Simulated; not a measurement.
# GaAs: relaxing cell and atoms

Aim: for GaAs, one run (relaxing cell and atoms).

Computed with an electronic-structure code (DFT PBE, scalar-relativistic, plane waves, PAW, unless a step's input says otherwise).

**Measured values to compare with.**

A printed reference work, textbook reports, for a bulk crystal of GaAs at 298 K: lattice constant a 5.65325 ± 0.00002 Å.

The results are compared with them further down.

### 1 The system as given

Symmetry: F-43m, No. 216, cubic system. Conventional cell: a = 5.744 Å, b = 5.744 Å, c = 5.744 Å, α = 90.00°, β = 90.00°, γ = 90.00°. Ga (site symmetry -43m) is surrounded by 4 As at 2.49 Å. As (site symmetry -43m) is surrounded by 4 Ga at 2.49 Å.

Coordinates:

```xyz
2
Lattice="0.0000 2.8723 2.8723 2.8723 0.0000 2.8723 2.8723 2.8723 0.0000" Properties=species:S:1:pos:R:3 pbc="T T T"
Ga    0.0000    0.0000    0.0000
As    1.4361    1.4361    1.4361
```

### 2 Relaxing cell and atoms: GaAs, no spin

Input file input.yaml:

```yaml
crystal:
  lattice:
    - [0.0, 2.87225, 2.87225]
    - [2.87225, 0.0, 2.87225]
    - [2.87225, 2.87225, 0.0]
  atoms:
    - { symbol: Ga, position: [0.0, 0.0, 0.0] }
    - { symbol: As, position: [0.25, 0.25, 0.25] }
scf:
  occupations: { method: gaussian, width: 0.05 }
output:
  forces: true
  stress: true
  eigenvalues: true
  write_density: true
  write_potential: true
  elf: true
  volumetric_format: npy
hamiltonian:
  xc: pbe
kpoints:
  mp_grid: { grid: [8, 8, 8] }
relax:
  f_tol: 0.003
  cell: { stress_tol: 0.02 }
```

On the command line:

```bash
dft run input.yaml --threads 8 --pin off --max-ram 16384MiB --backend cpu --events-out ev --progress --plain --runs-dir out
```

Output:

```text
Warning: RAYON_NUM_THREADS=8 ignored (pool sized by the plan → 8); use --threads N
Engine: dft, x86_64-unknown-linux-gnu
Pseudopotentials: kind: paw
Pseudopotential: Ga, paw, valence charge 13, recommended cutoff 420 eV (normal), Ga.paw
Pseudopotential: As, paw, valence charge 15, recommended cutoff 420 eV (normal), As.paw
Functional definition: PBE
  parameter kappa = 0.804
  parameter beta = 0.06672455060314922
  exchange = pbe_x(kappa = kappa, mu = beta*pi^2/3)
  correlation = pbe_c(beta = beta)
Crystal: 2 atoms, lattice volume = 47.391 Å³
Basis set: ecut = 420 eV, 941 PW (Γ), exchange–correlation on 60×60×60 points (8 copies of the dense FFT grid, shifted against one another)
Bands: 18, of which v1, the nominal top of the filled ones, is band 14 counted from 1 (13 counted from 0)
Symmetry: 24 space group operations
Space group: F-43m (ITA 216), of the structure as read, at distance tolerance 3.6e-5 Å
k-points: 29 of 512 (time reversal used)
Non-local potential: Ga, projectors of the file, l = 0: 2, l = 1: 2, l = 2: 3, l = 3: 1
Non-local potential: As, projectors of the file, l = 0: 2, l = 1: 2, l = 2: 3, l = 3: 1
PAW form: soft (Blöchl's): semilocal exchange-correlation on the pseudo side does not see the compensation charge
PAW one-centre angular grid: Ga, 590 points (default); XC on 64 Gauss nodes
PAW one-centre angular grid: As, 590 points (default); XC on 64 Gauss nodes
Initial density: superposition of atomic densities (neutral atoms: chi_scale 0, normalization atom), corrected by the library's trained network
Initial wavefunctions: pseudopotential atomic-orbital guess
Functional: x = pbe(κ = 0.804, μ = 0.2195149727645171), c = pbe(β = 0.06672455060314922)
SCF iter   1: F=—  HF=-8639.856715 eV  |F-HF|=—  |Δ(HF+E_count)|=         —  Δρ=1.80e-3  dr2=2.71e-3  ethr=1.77e-3  ⟨swp⟩=5.9  Hψ=2519  notcnv=0
preconditioner: auto → none  [insulator: Δε(μ)=0.154 eV  Ē_g=15.266 eV  σ=0.050 eV  W_gap=0.97  n_scr=14 (ndim 8)  ℏωp=22.9 eV  f_vac=0.103  D(μ)=0.01/eV (n_scr^D=0)  ε∞_Penn≈3.2]
SCF iter   2: F=—  HF=-8639.855651 eV  |F-HF|=—  |Δ(HF+E_count)|=   1.06e-3  Δρ=8.32e-4  dr2=3.48e-4  ethr=9.68e-6  ⟨swp⟩=2.0  Hψ=1041  notcnv=0
SCF iter   3: F=—  HF=-8639.855579 eV  |F-HF|=—  |Δ(HF+E_count)|=   7.13e-5  Δρ=2.83e-4  dr2=4.77e-5  ethr=1.24e-6  ⟨swp⟩=2.0  Hψ=783  notcnv=0
SCF iter   4: F=—  HF=-8639.855602 eV  |F-HF|=—  |Δ(HF+E_count)|=   2.27e-5  Δρ=1.31e-4  dr2=1.15e-5  ethr=1.70e-7  ⟨swp⟩=2.0  Hψ=742  notcnv=0
SCF iter   5: F=—  HF=-8639.855610 eV  |F-HF|=—  |Δ(HF+E_count)|=   7.44e-6  Δρ=3.37e-5  dr2=5.81e-7  ethr=4.09e-8  ⟨swp⟩=2.0  Hψ=638  notcnv=0
SCF iter   6: F=-8639.855610 eV  HF=-8639.855610 eV  |F-HF|=9.05e-9  |Δ(HF+E_count)|=   6.33e-7  Δρ=4.64e-6  dr2=1.38e-8  ethr=3.57e-10  ⟨swp⟩=9.2  Hψ=3789  notcnv=0
SCF 1 converged in 6 iterations: F = -8639.855610 eV  dr2 = 1.38e-8
  Residual-converged pass: ⟨swp⟩=1.0  Hψ=639  notcnv=0  max |occ|·‖R‖ = 7.0e-9 eV (tolerance 1.0e-8 eV)  dr2=1.38e-8  dr2_onsite=2.04e-8  max |Δocc| = 1.5e-11
relax step   1: F+E_penalty+E_count = -8639.85561013 eV  Δ(F+E_penalty+E_count) = +0.000e0 eV  max|allowed force component| = 1.203e-16 eV/Å  Δτ_max = 0.0000 Å  P = +0.001 GPa  Ω = 47.391 Å³  (6 SCF iters, dr2 threshold 1.00e-7 eV, accepted)
Initial density: handed on by an earlier stage of this run
Initial wavefunctions: pseudopotential atomic-orbital guess (no wavefunctions were taken with the density)
iter 1 solved again at ethr=2.28e-7 eV; its pass at ethr=3.10e-3 eV (dr2=6.39e-5 eV) is discarded
SCF iter   1: F=—  HF=-8639.855603 eV  |F-HF|=—  |Δ(HF+E_count)|=         —  Δρ=5.07e-6  dr2=1.44e-8  ethr=2.28e-7  ⟨swp⟩=2.7  Hψ=3630  notcnv=0
eigensolver tolerance schedule: the retry pair's looser diagonalisation over-reported the residual by 4425.92 of it (diagonalisation noise at 0.48 of the residual, at the tolerance the schedule requests for it); recorded, not acted on — ethr = c·dr2/N_el stays at c = 1.0e-1
preconditioner: auto → none  [insulator: Δε(μ)=0.163 eV  Ē_g=15.254 eV  σ=0.050 eV  W_gap=0.98  n_scr=14 (ndim 8)  ℏωp=22.9 eV  f_vac=0.095  D(μ)=0.01/eV (n_scr^D=0)  ε∞_Penn≈3.3]
SCF iter   2: F=—  HF=-8639.855610 eV  |F-HF|=—  |Δ(HF+E_count)|=   6.65e-6  Δρ=2.32e-6  dr2=2.18e-9  ethr=5.16e-11  ⟨swp⟩=2.2  Hψ=935  notcnv=0
SCF iter   3: F=—  HF=-8639.855610 eV  |F-HF|=—  |Δ(HF+E_count)|=   3.11e-9  Δρ=1.12e-6  dr2=6.27e-10  ethr=7.77e-12  ⟨swp⟩=2.0  Hψ=765  notcnv=0
SCF iter   4: F=—  HF=-8639.855610 eV  |F-HF|=—  |Δ(HF+E_count)|=   1.57e-9  Δρ=5.62e-7  dr2=2.04e-10  ethr=2.24e-12  ⟨swp⟩=2.0  Hψ=783  notcnv=0
SCF iter   5: F=—  HF=-8639.855610 eV  |F-HF|=—  |Δ(HF+E_count)|=  2.02e-10  Δρ=7.92e-8  dr2=3.32e-12  ethr=1.00e-12  ⟨swp⟩=2.1  Hψ=799  notcnv=0
SCF iter   6: F=-8639.855610 eV  HF=-8639.855610 eV  |F-HF|=0.00e0  |Δ(HF+E_count)|=  1.27e-11  Δρ=2.29e-8  dr2=1.30e-13  ethr=1.00e-12  ⟨swp⟩=5.0  Hψ=1935  notcnv=0
SCF 2 converged in 6 iterations: F = -8639.855610 eV  dr2 = 1.30e-13
relax step   2: F+E_penalty+E_count = -8639.85561015 eV  Δ(F+E_penalty+E_count) = -1.486e-8 eV  max|allowed force component| = 1.029e-16 eV/Å  Δτ_max = 0.0000 Å  P = +0.002 GPa  Ω = 47.391 Å³  stress off target by 1.51e-3 GPa  SCF on the basis re-selected at this cell (its energy is not comparable with the rows above)  (6 SCF iters)
basis re-selected at this cell: Δ(F+E_penalty+E_count) = -1.486e-8 eV, ΔP = +0.000 GPa vs the last step (what re-selecting the basis moved, of the pressure what is left beyond the Pulay correction that the steps carried, after the strain that the cell walked since its last selection, with what the two solves' SCF thresholds leave and, on support functions, any second-order correction that the steps lacked; it is no measure of the basis error at this ecutwfc). This SCF's stress stands 1.51e-3 GPa from its target on what of the cell is left free (relax.cell.stress_tol is 2.00e-2 GPa) and its largest allowed force component is 1.03e-16 eV/Å (relax.f_tol is 3.00e-3 eV/Å): within both
SCF converged after 6 iterations
Free energy (F): -8639.855610 eV
Harris-Foulkes:  -8639.855610 eV  (|F-HF|=0.00e0)
Internal energy: -8639.855597 eV  (E = F + TS)
E sigma→0 (E₀):  -8639.855604 eV
Entropy (-TS):   -0.000013 eV (-0.007 meV/atom)
Fermi energy:    7.638882 eV
--- Per-component energies (eV) ---
  E_band       = -327.242734
  E_kinetic    = 218.205979
  E_local      = -3984.774424  (includes V_loc(G=0)·N_el)
  E_nonlocal   = -245.740009
  E_hartree    = 2000.814730
  E_xc         = -147.827194
  E_vxc        = -136.624228  (∫ρ·V_xc dr)
  E_paw        = -3824.464018  (= ΣΔE_a)
  E_vpaw       = -179.939419  (= ΣTr[D̂ρ^β])
  E_aug_tail   = -0.000109  (compensation charges beyond the density's cutoff)
  E_ewald      = -2656.070552
  E_smearing   = -0.000013  (= −TS)
  E_closure    = 0.000000  (closes the sum)
  Σ components = -8639.855610   (vs F -8639.855610, Δ=0.00e0)
--- Forces (eV/Å), atoms counted from 1 ---
  atom   1  Ga     0.00000000    -0.00000000    -0.00000000
  atom   2  As    -0.00000000     0.00000000    -0.00000000
  max |Σ_I F_I| component: 1.64e-16 eV/Å
--- Stress (GPa, compression-positive) ---
        0.001508       0.000000      -0.000000
        0.000000       0.001508       0.000000
        0.000000       0.000000       0.001508
  P = ⅓ Tr σ = 0.0015 GPa (0.015 kbar)
--- Band table (eV; the first three rows and the last of 29) ---
  k-point 0: bands = ["-27.5351", "-27.5351", "-27.5351", "-27.5271", "-27.5271", "-7.1567", "-7.1567", "-7.1567", "-7.0889", "-7.0889", "-4.8449", "7.5500", "7.5500", "7.5500", "7.7131", "11.2742", "11.2742", "11.2742"]
  k-point 1: bands = ["-27.5351", "-27.5350", "-27.5350", "-27.5270", "-27.5270", "-7.1676", "-7.1537", "-7.1537", "-7.0891", "-7.0891", "-4.6749", "5.5570", "7.3316", "7.3316", "8.9167", "11.6009", "11.6009", "11.6586"]
  k-point 2: bands = ["-27.5350", "-27.5348", "-27.5348", "-27.5270", "-27.5270", "-7.1919", "-7.1471", "-7.1471", "-7.0886", "-7.0886", "-4.2014", "3.5023", "6.9179", "6.9179", "8.8479", "12.1025", "12.1025", "13.2786"]
  k-point 28: bands = ["-27.5349", "-27.5346", "-27.5337", "-27.5271", "-27.5266", "-7.2405", "-7.1300", "-7.1187", "-7.0978", "-7.0856", "-2.5020", "1.1228", "4.2384", "4.4297", "11.9486", "12.2477", "12.8111", "13.5768"]
--- Relaxed structure (1 steps of the walk, 1 accepted, 1 SCFs on fresh bases) ---
  F+E_penalty+E_count = -8639.85561015 eV   max|allowed force component| = 1.029e-16 eV/Å   (the final SCF, on the basis selected at the relaxed cell)
  cell:  # Å, volume = 47.3911 Å³
    - [0.0, 2.87225, 2.87225]
    - [2.87225, 0.0, 2.87225]
    - [2.87225, 2.87225, 0.0]
  atoms:
    - { symbol: Ga, position: [0.0, 0.0, 0.0] }
    - { symbol: As, position: [0.24999999999999997, 0.24999999999999997, 0.24999999999999997] }
```

Run time: 1.6 s. Hardware: 8 threads of Intel Xeon Platinum 8259CL at 2.50GHz (Skylake/Cascade Lake), shared host; peak memory 0.46 GiB.

Step by step:

| step | energy from step 1 (eV/cell) | largest force component (eV/Å) | pressure (GPa) | volume (Å³) |
| --- | --- | --- | --- | --- |
| 1 | 0.0000 | 0.0000 | 0.00 | 47.39 |
| 2 | 0.0000 | 0.0000 | 0.00 | 47.39 |

Step 1 is the start. Step 2 repeats the geometry before it on a plane-wave basis chosen anew for that cell, so its energy need not be comparable with the rows above.

Lengths and angles in the start's conventional setting:

|  | before | after | change |
| --- | --- | --- | --- |
| a (Å) | 5.745 | 5.745 | 0.0 % |
| b (Å) | 5.745 | 5.745 | 0.0 % |
| c (Å) | 5.745 | 5.745 | 0.0 % |
| volume (Å³/atom) | 23.70 | 23.70 | 0.0 % |
| shortest distance (Å) | 2.487 | 2.487 | 0.0 % |
| space group (0.01 Å) | F-43m | F-43m | same |

The run keeps the 24 symmetry operations of the start, so it could not have lowered the symmetry.

Axes a, b and c in the maps are those of this run's conventional cell (a, b, c = 5.745, 5.745, 5.745 Å).

Density in a lattice plane of the grid's cell (edges 5.74 and 5.74 Å, at 0.000 of the third edge), which holds Ga.

Values in e/Å³, 12 rows by 12 columns:
```
 6.77  1.49  0.28  0.12  0.06  0.03  0.02  0.03  0.06  0.12  0.29  1.47
 0.36  0.28  0.20  0.14  0.09  0.06  0.05  0.06  0.09  0.14  0.21  0.29
 0.11  0.12  0.14  0.15  0.14  0.12  0.11  0.12  0.14  0.15  0.14  0.12
 0.05  0.06  0.09  0.14  0.20  0.28  0.36  0.29  0.21  0.14  0.09  0.06
 0.02  0.03  0.06  0.12  0.28  1.49  6.77  1.47  0.29  0.12  0.06  0.03
 0.02  0.02  0.05  0.11  0.36  6.77 52.41  6.77  0.36  0.11  0.05  0.02
 0.02  0.03  0.06  0.12  0.29  1.47  6.77  1.49  0.28  0.12  0.06  0.03
 0.05  0.06  0.09  0.14  0.21  0.29  0.36  0.28  0.20  0.14  0.09  0.06
 0.11  0.12  0.14  0.15  0.14  0.12  0.11  0.12  0.14  0.15  0.14  0.12
 0.36  0.29  0.21  0.14  0.09  0.06  0.05  0.06  0.09  0.14  0.20  0.28
 6.77  1.47  0.29  0.12  0.06  0.03  0.02  0.03  0.06  0.12  0.28  1.49
52.41  6.77  0.36  0.11  0.05  0.02  0.02  0.02  0.05  0.11  0.36  6.77
```
Columns run along the first of these edges and rows up along the second, over one cell in 12 and 12 even steps from the bottom left corner. Atoms in the plane (fractional): Ga at (0.00, 0.00), Ga at (0.50, 0.50).

ELF in the same plane.

Ten even steps from ' ' (0.01) to '@' (0.52):
```
    ::==++++++--..              ..--++++++==::  
::--==++**##**==--..          ..--==**##**++==--
====++**%%@@%%**++--::..  ..::--++**%%@@%%**++==
++++**%%@@@@@@%%##++--::::::--++##%%@@@@@@%%**++
==++**##%%@@@@@@%%##**++==++**##%%@@@@@@%%##**++
::::--++##%%@@@@@@%%**++++++**%%@@@@@@%%##++--::
  ..::--++**%%@@%%**++======++**%%@@%%**++--::..
      ..--==**##**++==--::--==++**##**==--..    
        ..--++++++==::      ::==++++++--..      
        ..::==++==--..  %%  ..--==++==::..      
        ..--++++++==::      ::==++++++--..      
      ..--==**##**++==--::--==++**##**==--..    
  ..::--++**%%@@%%**++======++**%%@@%%**++--::..
::::--++##%%@@@@@@%%**++++++**%%@@@@@@%%##++--::
==++**##%%@@@@@@%%##**++==++**##%%@@@@@@%%##**++
++++**%%@@@@@@%%##++--::::::--++##%%@@@@@@%%**++
====++**%%@@%%**++--::..  ..::--++**%%@@%%**++==
::--==++**##**==--..          ..--==**##**++==--
    ::==++++++--..              ..--++++++==::  
%%  ..--==++==::..              ..::==++==--..  
```
Columns run along the first of these edges and rows up along the second, over one cell in 24 and 20 even steps from the bottom left corner. Atoms in the plane (fractional): Ga at (0.00, 0.00), Ga at (0.50, 0.50).

Both are smooth fields of the valence electrons: close to the nuclei they are not physical.

Maxima of ELF outside the ion cores: 0.78 on the As–Ga line, 1.2 Å from As.

### 3 Results

| step | volume (Å³/atom) | pressure (GPa) | energy (eV) | gap on the mesh (eV) | time |
| --- | --- | --- | --- | --- | --- |
| 2 | 23.70 | 0.0 | -8639.856 | 0.16 | 1.6 s |

| quantity | value |
| --- | --- |
| relaxed cell, step 2 (conventional) | a = 5.744 Å, b = 5.744 Å, c = 5.744 Å, α = 90.00°, β = 90.00°, γ = 90.00° |

A measured lattice constant a of GaAs is 5.65325 Å (298 K; a printed reference work, textbook); the calculated 5.744 Å misses it by +1.6 %. That is the cell relaxed with PBE, without thermal expansion or zero-point motion.
